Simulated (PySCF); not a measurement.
# wB97M-V/aug-cc-pVTZ (nlc grid 1) run of Cl2 (chlorine)

What is the vertical singlet–triplet gap of Cl2 (chlorine) at wB97M-V/aug-cc-pVTZ (nlc grid 1)? 

The calculation is run with PySCF 2.14.0.

**Experimental background.**

Molecular chlorine, $\mathrm{Cl_2}$: measured properties

Chlorine is a diatomic gas under ordinary conditions. The values below are compiled ones from reference works and describe the gaseous molecule.

Spectroscopy gives an equilibrium bond length of $0.1989\ \mathrm{nm}$ [7]. Another compilation has $1.99\ \text{Å}$ [2], and an old value from band spectra is $1.98\ \text{Å}$ [8]. The harmonic constant of the stretching vibration is listed as $559.7\ \mathrm{cm^{-1}}$ [2]. An older spectroscopic value of $564.9\ \mathrm{cm^{-1}}$ [7] is doubtful, since it lies above the usual harmonic constant of about $560\ \mathrm{cm^{-1}}$, and the observed fundamental is lower still.

The spectroscopic dissociation energy $D_0$ is $2.481\ \mathrm{eV}$ [7]. The bond dissociation energy at $298\ \mathrm{K}$, from thermochemical data, is $58.2\ \mathrm{kcal/mol}$ [5], or about $2.5\ \mathrm{eV}$; the same figure is also tabulated simply as the bond energy [6]. The value at $298\ \mathrm{K}$ is expected to exceed $D_0$ by about $0.04\ \mathrm{eV}$, because it includes the thermal enthalpy of the atoms and the molecule. A static calculation without spin-orbit coupling should give a well deeper than $D_0$ by roughly $0.1\ \mathrm{eV}$, about one third of it from zero-point energy and the rest from the spin-orbit lowering of the two free atoms.

The first ionization energy is given as $11.48 \pm 0.01\ \mathrm{eV}$ [1] and as $11.50\ \mathrm{eV}$ [2]. For the electron affinity there are two older values, $2.44\ \mathrm{eV}$ [13] and $2.5\ \mathrm{eV}$ [12]. Both are close to the accepted adiabatic affinity of about $2.4\ \mathrm{eV}$; the vertical affinity is much smaller, as the bond lengthens considerably in the anion.

The mean polarizability volume is $4.50\ \text{Å}^3$ from molar refraction [11]. Other compiled values are $4.6 \times 10^{-30}\ \mathrm{m^3}$ [10] and an older $46.1 \times 10^{-25}\ \mathrm{cm^3}$ [9], which agree with each other at about $4.6\ \text{Å}^3$.

The molar heat capacity of the gas at constant pressure is $34.13\ \mathrm{J\,K^{-1}\,mol^{-1}}$ at $288.15\ \mathrm{K}$ and $1\ \mathrm{atm}$ [4]. At constant volume it is $6.01\ \mathrm{cal\,K^{-1}\,mol^{-1}}$ at room temperature [3], slightly below the usual value of roughly $6.1$ in the same unit.

Sources

[1] a printed reference work, on ionization potentials of molecular species
[2] a printed reference work, on atomic polarizabilities and spectroscopic constants of diatomic molecules
[3] a printed reference work, on kinetic theory and specific heats of gases
[4] a printed reference work, on heat capacities of gases and energy equipartition
[5] a printed reference work, on bond dissociation energies of gaseous molecules
[6] a printed reference work, on lone pairs, electronegativity and diatomic bond energies
[7] a printed reference work, on molecular spectroscopy data for small molecules
[8] a printed reference work, on interatomic potentials and constants of diatomic molecules
[9] a printed reference work, on high-pressure gas chromatography with supercritical mobile phases
[10] a printed reference work, on induced dipole interactions and molecular polarizabilities
[11] a printed reference work, on dipole moments and polarizabilities of small molecules
[12] a printed reference work, on ionization and excitation processes in gas plasmas
[13] a printed reference work, on molecular dipole moments, polarizabilities and electron affinities

The runs below aren't set against these values.

## Step 1: Starting point

Cl2: 2 atoms, total charge 0, spin state singlet. SMILES: `ClCl`. Geometry: relaxed at GFN2-xTB.

Bond lengths: Cl1–Cl2 2.016 Å.

## Step 2: The energy at wB97M-V/aug-cc-pVTZ (nlc grid 1)

Contents of calc.py:

```python
# ClCl
from pyscf import gto, dft

molecule = gto.M(
    atom='Cl 0.859850 -0.286310 0.440860; Cl -0.859850 0.286310 -0.440860',
    max_memory=1860,
    verbose=3,
    basis='aug-cc-pvtz',
)

mf = dft.RKS(molecule, xc='wb97m-v')
mf.conv_tol = 1e-10
mf.grids.level = 4
mf.nlcgrids.level = 1
mf.kernel()
if not mf.converged:
    mf = mf.newton().run(mf.mo_coeff, mf.mo_occ)

energy = mf.e_tot
print('E = %.10f Eh' % energy)
```

Launch:

```bash
$ OMP_NUM_THREADS=1 python calc.py
```

Output:

```text
converged SCF energy = -920.362790597496
E = -920.3627905975 Eh
```

Wall time 29 s (1 thread of Arm Neoverse V1, shared host); peak memory 0.47 GiB.

## Step 3: The triplet at the same level

Contents of geometry.xyz:

```xyz
2

Cl     0.859850    -0.286310     0.440860
Cl    -0.859850     0.286310    -0.440860
```

Contents of input.py:

```python
from pyscf import gto, dft

mol = gto.Mole()
mol.atom = 'geometry.xyz'
mol.spin = 2
mol.basis = 'aug-cc-pvtz'
mol.max_memory = 1860
mol.verbose = 3
mol.charge = 0
mol.build()

mf = dft.UKS(mol)
mf.xc = 'wb97m-v'
mf.nlcgrids.level = 1
mf.conv_tol = 1e-10
mf.grids.level = 4
mf.kernel()
if not mf.converged:
    mf = mf.newton().run(mf.mo_coeff, mf.mo_occ)

energy = mf.e_tot
print(f'total energy: {energy:.8f} hartree')
```

Launch:

```bash
$ OMP_NUM_THREADS=1 python input.py
```

Output:

```text
WARN: HOMO -0.156284604397376 >= LUMO -0.351030954193822

converged SCF energy = -920.252382145994  <S^2> = 2.0060212  2S+1 = 3.0040115
total energy: -920.25238215 hartree
```

Run time: 37 s. Hardware: 1 thread of Arm Neoverse V1, shared host; peak memory 0.49 GiB.

## Step 4: What came out

Level: wB97M-V/aug-cc-pVTZ (nlc grid 1).

```
                                        quantity          value
                           singlet: total energy  -920.36279 Eh
                          singlet: dipole moment         0.00 D
                            singlet: HOMO energy      -11.07 eV
                            singlet: LUMO energy       -1.17 eV
                          singlet: HOMO–LUMO gap        9.91 eV
                           triplet: total energy  -920.25238 Eh
                          triplet: dipole moment         0.00 D
     triplet: HOMO energy (highest over α and β)       -8.08 eV
      triplet: LUMO energy (lowest over α and β)       -4.07 eV
                                   triplet: ⟨S²⟩          2.006
vertical energy of the triplet above the singlet       3.004 eV
```

At this shape the triplet lies 3.00 eV (69 kcal/mol) above the singlet.
